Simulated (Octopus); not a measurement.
# SnCl4 (tin tetrachloride): a chain of runs

Wanted: energy and gradient (PBEsol), then energy and forces (PBEsol), then energy and gradient (PBEsol), then energy and forces (PBEsol) of SnCl4 (tin tetrachloride). The setting varied is the density conv. 

Program for the calculation: Octopus 16.4.

2 further runs of the same task are left out: 2 set aside as unsound or not needed.

**Experimental background.**

Photoelectron spectroscopy of the gas gives a vertical ionisation energy of 12.13 ± 0.02 eV for the 1t₁ orbital, which is a chlorine lone-pair level by symmetry, and an adiabatic value of 11.88 ± 0.05 eV [1]. The vertical energies of the deeper 2t₂ and 2a₁ orbitals are 14.29 ± 0.01 and 17.36 ± 0.05 eV [1]. The vertical values correspond to a cation held at the geometry of the neutral molecule, the adiabatic one to a relaxed cation.

Vibrational spectroscopy of the gas places the symmetric stretch ν₁ (A₁) at 369.1 cm⁻¹ and the antisymmetric stretch ν₃ (F₂) at 408.2 cm⁻¹, with the bends ν₂ (E) at 95.2 cm⁻¹ and ν₄ (F₂) at 126.1 cm⁻¹ [4]. Anharmonicity puts observed stretching fundamentals slightly below harmonic wavenumbers. The choice of chlorine isotope matters more: only chlorine moves in ν₁, so replacing all ³⁵Cl by ³⁷Cl lowers it by about 10 cm⁻¹.

Gas-phase structural work gives an Sn–Cl bond length of 2.281 Å [2], which fixes the whole geometry of the tetrahedral molecule. Vibrational averaging tends to make a measured bond length slightly longer than the equilibrium distance found by minimising the energy.

Compiled thermochemistry gives a standard enthalpy of formation from the elements of −471.5 kJ/mol [3]. This refers to the gaseous molecule and not to the liquid, the usual form of the compound at room temperature, whose enthalpy of formation is more negative.

Sources

[1] a printed reference work, on photoelectron ionization energies of small inorganic molecules
[2] a printed reference work, on bond lengths and angles of gas-phase molecules
[3] a printed reference work, on standard thermochemical data of inorganic compounds
[4] a printed reference work, on vibrational frequencies of tetrahedral halogeno compounds

This is context; the session makes no direct comparison.

## (1) The molecule

SnCl4: 5 atoms, total charge 0, spin state singlet. SMILES: `[Cl][Sn]([Cl])([Cl])[Cl]`. The shape is that of a PBE0-D4/def2-TZVP optimisation.

Bond lengths: Cl1–Sn2 2.287 Å, Sn2–Cl3 2.287 Å, Sn2–Cl4 2.287 Å, Sn2–Cl5 2.287 Å. Angles: Cl1–Sn2–Cl3 109.5°, Cl1–Sn2–Cl4 109.5°, Cl1–Sn2–Cl5 109.5°, Cl3–Sn2–Cl4 109.5°, Cl3–Sn2–Cl5 109.5°, Cl4–Sn2–Cl5 109.5°.

## (2) Energy and forces at PBEsol (scalar, in the pseudopotentials, pseudodojo_pbesol potentials, box margin 5 angstrom, extra states 0, grid spacing 0.19 angstrom, mix field default) (run 3)

Launch:

```console
$ OMP_NUM_THREADS=1 octopus > gs.log
```

Standard output:

```text
Version                : 16.4
************************** Calculation Mode **************************
Input: [CalculationMode = gs]
Input: [SpinComponents = unpolarized]
******************************* Space ********************************
Octopus will run in 3 dimension(s).
Octopus will treat the system as periodic in 0 dimension(s).
Input: [AllElectronType = no]
Input: [PseudopotentialSet = pseudodojo_pbesol]
Reading Coordinates from Coordinates block
****************************** Species *******************************
  Species 'Cl'
    type             : pseudopotential
    file format      : UPF2
    valence charge   : 7.0
    atomic number    :  17
    form on file     : kleinman-bylander
    lmax             : 2
    llocal           : -1
    projectors per l : 2
    total projectors : 6
    application form : kleinman-bylander
    orbitals         :  4
    bound orbitals   :  4
  Species 'Sn'
    type             : pseudopotential
    file format      : UPF2
    valence charge   : 14.0
    atomic number    :  50
    form on file     : kleinman-bylander
    lmax             : 2
    llocal           : -1
    projectors per l : 2
    total projectors : 6
    application form : kleinman-bylander
    orbitals         :  9
    bound orbitals   :  9
These symmetry elements match no point group I know of. Sorry.
***************************** Symmetries *****************************
Symmetries have been disabled by SymmetriesCompute = false.
Input: [CurvMethod = curv_affine]
Input: [DerivativesStencil = stencil_star]
Input: [SmearingFunction = semiconducting]
Input: [SymmetrizeDensity = no]
******************************* States *******************************
Total electronic charge  =       42.000
Number of states         =       21
States block-size        =        4
************************** Parallelization ***************************
Info: Octopus will run in *serial*
******************************** Grid ********************************
Simulation Box:
  Type = minimum
  Radius  [A] =   5.000
Main mesh:
  Spacing [A] = ( 0.190, 0.190, 0.190)    volume/point [A^3] =      0.00686
  # inner mesh =     168516
  # total mesh =     226223
  Grid Cutoff [eV] =  1041.634699    Grid Cutoff [Ry] =    76.558745
Input: [StatesPack = yes]
Input: [StatesOrthogonalization = cholesky_serial]
Info: the XCFunctional has been selected to match the pseudopotentials
      used in the calculation.
**************************** Theory Level ****************************
Input: [TheoryLevel = kohn_sham]
Exchange-correlation:
  Exchange
    Perdew, Burke & Ernzerhof SOL (GGA)
  Correlation
    Perdew, Burke & Ernzerhof SOL (GGA)
****************************** Hartree *******************************
Input: [DressedOrbitals = no]
The chosen Poisson solver is 'interpolating scaling functions'
Input: [FilterPotentials = filter_TS]
Info: Pseudopotential for Cl
  Radii for localized parts:
    local part     =  1.2 A
    non-local part =  1.4 A
    orbitals       =  4.2 A
Info: Pseudopotential for Sn
  Radii for localized parts:
    local part     =  1.2 A
    non-local part =  1.6 A
    orbitals       =  6.1 A
Input: [RelativisticCorrection = non_relativistic]
Input: [DFTULevel = dft_u_none]
Input: [MagneticConstrain = 0]
****************** Approximate memory requirements *******************
Mesh
  global  :       1.7 MiB
  local   :       6.9 MiB
  total   :       8.6 MiB
States
  real    :      36.2 MiB (par_kpoints + par_states + par_domains)
  complex :      72.5 MiB (par_kpoints + par_states + par_domains)
Info: Generating external potential
      done.
Input: [InteractionTiming = timing_exact]
Info: Octopus initialization completed.
Info: Starting calculation mode.
Info: Allocating ground state wave-functions
      Block       1 contains       4 states:       1 -       4
      Block       2 contains       4 states:       5 -       8
      Block       3 contains       4 states:       9 -      12
      Block       4 contains       4 states:      13 -      16
      Block       5 contains       4 states:      17 -      20
      Block       6 contains       1 states:      21 -      21
Info: Ground-state allocation done.
**************************** Eigensolver *****************************
Input: [Eigensolver = cg]
Input: [Preconditioner = pre_filter]
Input: [PreconditionerFilterFactor = 0.5000]
Input: [SubspaceDiagonalization = standard]
Input: [MixField = potential] (what to mix during SCF cycles)
Input: [MixingScheme = broyden]
Info: Mixing uses    4 steps and restarts after   20 steps.
Input: [LCAOStart = lcao_states]
Input: [LCAOScaleFactor = 1.000]
Input: [LCAOMaximumOrbitalRadius = 10.58 A]
Info: Double-precision storage for     4 extra orbitals will be allocated.
Info: Unnormalized total charge =     41.998558
Info: Renormalized total charge =     42.000000
Info: Setting up Hamiltonian.
Info: Performing initial LCAO calculation with     25 orbitals.
Info: Getting Hamiltonian matrix elements.
Eigenvalues [eV]
 #st  Spin   Eigenvalue      Occupation
   1   --   -26.817903       2.000000
   2   --   -26.756854       2.000000
   3   --   -26.692263       2.000000
   4   --   -26.510685       2.000000
   5   --   -26.446016       2.000000
   6   --   -22.134224       2.000000
   7   --   -21.411803       2.000000
   8   --   -21.408683       2.000000
   9   --   -21.406367       2.000000
  10   --   -13.189814       2.000000
  11   --   -10.516683       2.000000
  12   --   -10.515708       2.000000
  13   --   -10.515317       2.000000
  14   --    -9.309033       2.000000
  15   --    -9.308496       2.000000
  16   --    -9.170696       2.000000
  17   --    -9.169817       2.000000
  18   --    -9.169442       2.000000
  19   --    -8.983246       2.000000
  20   --    -8.982842       2.000000
  21   --    -8.982659       2.000000
Info: Ground-state restart information will be written to 'restart/gs'.
Info: SCF using real wavefunctions.
Info: Starting SCF iteration.
*********************** SCF CYCLE ITER #    1 ************************
 etot  = -3.89720149E+03 abs_ev   =  3.57E+00 rel_ev   =  5.26E-03
 ediff =        1.43E+02 abs_dens =  2.95E+00 rel_dens =  7.03E-02
Converged eigenvectors: 0
#  State  Eigenvalue [eV]  Occupation    Error
      1      -26.859684    2.000000   ( 1.4E-02)
      2      -26.794633    2.000000   ( 1.3E-02)
      3      -26.725542    2.000000   ( 1.3E-02)
      4      -26.530793    2.000000   ( 1.4E-02)
      5      -26.461022    2.000000   ( 1.3E-02)
      6      -22.208218    2.000000   ( 2.7E-02)
      7      -21.451960    2.000000   ( 1.7E-02)
      8      -21.448388    2.000000   ( 1.2E-02)
  [output of 4 eigenvalues skipped: maximum error = 3.8E-02]
     13      -10.715471    2.000000   ( 2.8E-02)
     14       -9.401341    2.000000   ( 1.9E-02)
     15       -9.400027    2.000000   ( 1.9E-02)
     16       -9.258943    2.000000   ( 2.1E-02)
     17       -9.257068    2.000000   ( 2.1E-02)
     18       -9.256101    2.000000   ( 2.0E-02)
     19       -9.032603    2.000000   ( 1.5E-02)
     20       -9.032204    2.000000   ( 1.5E-02)
     21       -9.032033    2.000000   ( 1.5E-02)
                                                                     ^
*********************** SCF CYCLE ITER #    2 ************************
 etot  = -3.94609612E+03 abs_ev   =  9.10E+00 rel_ev   =  1.32E-02
 ediff =        1.80E+00 abs_dens =  1.16E+00 rel_dens =  2.75E-02
Converged eigenvectors: 0
#  State  Eigenvalue [eV]  Occupation    Error
      1      -28.395684    2.000000   ( 5.7E-03)
      2      -28.334712    2.000000   ( 5.5E-03)
      3      -28.259026    2.000000   ( 5.5E-03)
      4      -28.119237    2.000000   ( 3.6E-03)
      5      -28.054680    2.000000   ( 2.7E-03)
      6      -22.031565    2.000000   ( 8.6E-03)
      7      -21.170240    2.000000   ( 5.7E-03)
      8      -21.167586    2.000000   ( 6.3E-03)
  [output of 4 eigenvalues skipped: maximum error = 1.2E-02]
     13      -10.686626    2.000000   ( 1.2E-02)
     14       -9.112551    2.000000   ( 6.6E-03)
     15       -9.111108    2.000000   ( 6.6E-03)
     16       -8.984410    2.000000   ( 7.3E-03)
     17       -8.982290    2.000000   ( 7.3E-03)
     18       -8.981178    2.000000   ( 7.3E-03)
     19       -8.690109    2.000000   ( 5.7E-03)
     20       -8.689588    2.000000   ( 5.7E-03)
     21       -8.689321    2.000000   ( 5.7E-03)
                                                                     ^
[eigenvalue tables of the cycles between left out]
*********************** SCF CYCLE ITER #    3 ************************
 etot  = -3.94034597E+03 abs_ev   =  5.15E+00 rel_ev   =  7.54E-03
 ediff =        2.11E-01 abs_dens =  2.68E-01 rel_dens =  6.37E-03
*********************** SCF CYCLE ITER #    4 ************************
 etot  = -3.92249345E+03 abs_ev   =  8.24E+00 rel_ev   =  1.22E-02
 ediff =        6.56E-01 abs_dens =  2.84E-01 rel_dens =  6.76E-03
*********************** SCF CYCLE ITER #    5 ************************
 etot  = -3.92579046E+03 abs_ev   =  1.65E+00 rel_ev   =  2.45E-03
 ediff =        1.21E-01 abs_dens =  7.86E-02 rel_dens =  1.87E-03
*********************** SCF CYCLE ITER #    6 ************************
 etot  = -3.92929491E+03 abs_ev   =  1.48E+00 rel_ev   =  2.19E-03
 ediff =        1.29E-01 abs_dens =  5.07E-02 rel_dens =  1.21E-03
*********************** SCF CYCLE ITER #    7 ************************
 etot  = -3.92599253E+03 abs_ev   =  1.31E+00 rel_ev   =  1.94E-03
 ediff =        1.21E-01 abs_dens =  4.87E-02 rel_dens =  1.16E-03
*********************** SCF CYCLE ITER #    8 ************************
 etot  = -3.92718902E+03 abs_ev   =  5.76E-01 rel_ev   =  8.51E-04
 ediff =        4.40E-02 abs_dens =  1.62E-02 rel_dens =  3.85E-04
*********************** SCF CYCLE ITER #    9 ************************
 etot  = -3.92758002E+03 abs_ev   =  1.07E-01 rel_ev   =  1.58E-04
 ediff =        1.44E-02 abs_dens =  7.42E-03 rel_dens =  1.77E-04
*********************** SCF CYCLE ITER #   10 ************************
 etot  = -3.92718572E+03 abs_ev   =  1.57E-01 rel_ev   =  2.32E-04
 ediff =        1.45E-02 abs_dens =  5.50E-03 rel_dens =  1.31E-04
*********************** SCF CYCLE ITER #   11 ************************
 etot  = -3.92713540E+03 abs_ev   =  3.58E-03 rel_ev   =  5.29E-06
 ediff =        1.85E-03 abs_dens =  1.10E-03 rel_dens =  2.62E-05
Converged eigenvectors: 5
#  State  Eigenvalue [eV]  Occupation    Error
      1      -28.337279    2.000000   ( 5.3E-06)
      2      -28.280854    2.000000   ( 5.1E-06)
      3      -28.204381    2.000000   ( 5.0E-06)
      4      -28.089353    2.000000   ( 9.7E-06)
      5      -28.029742    2.000000   ( 6.3E-06)
      6      -21.639383    2.000000   ( 1.6E-05)
      7      -20.786296    2.000000   ( 1.6E-05)
      8      -20.784071    2.000000   ( 3.6E-05)
  [output of 4 eigenvalues skipped: maximum error = 6.6E-05]
     13      -10.465164    2.000000   ( 4.3E-05)
     14       -8.731386    2.000000   ( 1.8E-05)
     15       -8.729937    2.000000   ( 7.7E-05)
     16       -8.631558    2.000000   ( 6.2E-05)
     17       -8.629579    2.000000   ( 3.7E-05)
     18       -8.628431    2.000000   ( 8.7E-05)
     19       -8.307280    2.000000   ( 1.1E-04)
     20       -8.306525    2.000000   ( 6.8E-05)
     21       -8.306054    2.000000   ( 6.4E-05)
                                                                     ^
*********************** SCF CYCLE ITER #   12 ************************
 etot  = -3.92717401E+03 abs_ev   =  1.65E-02 rel_ev   =  2.44E-05
 ediff =        1.42E-03 abs_dens =  5.68E-04 rel_dens =  1.35E-05
Converged eigenvectors: 6
#  State  Eigenvalue [eV]  Occupation    Error
      1      -28.338208    2.000000   ( 6.0E-06)
      2      -28.281783    2.000000   ( 5.6E-06)
      3      -28.205310    2.000000   ( 6.4E-06)
      4      -28.090284    2.000000   ( 8.9E-06)
      5      -28.030672    2.000000   ( 5.5E-06)
      6      -21.639698    2.000000   ( 9.8E-06)
      7      -20.786503    2.000000   ( 1.1E-05)
      8      -20.784273    2.000000   ( 3.0E-05)
  [output of 4 eigenvalues skipped: maximum error = 5.0E-05]
     13      -10.465449    2.000000   ( 3.4E-05)
     14       -8.731574    2.000000   ( 1.2E-05)
     15       -8.730125    2.000000   ( 8.5E-06)
     16       -8.631742    2.000000   ( 4.9E-05)
     17       -8.629763    2.000000   ( 2.9E-05)
     18       -8.628614    2.000000   ( 1.4E-05)
     19       -8.307437    2.000000   ( 1.6E-05)
     20       -8.306683    2.000000   ( 1.6E-05)
     21       -8.306211    2.000000   ( 1.1E-05)
                                                                     ^
Info: SCF converged in   12 iterations
** Warning:
**   Some of the states are not fully converged!
Info: Number of matrix-vector products:       1916
Octopus emitted 1 warning.
```

It took 2.2 min on 1 thread of Intel Xeon at 2.50GHz (Skylake/Cascade Lake), shared host; peak memory 0.19 GiB.

[end of part 1 of 3]
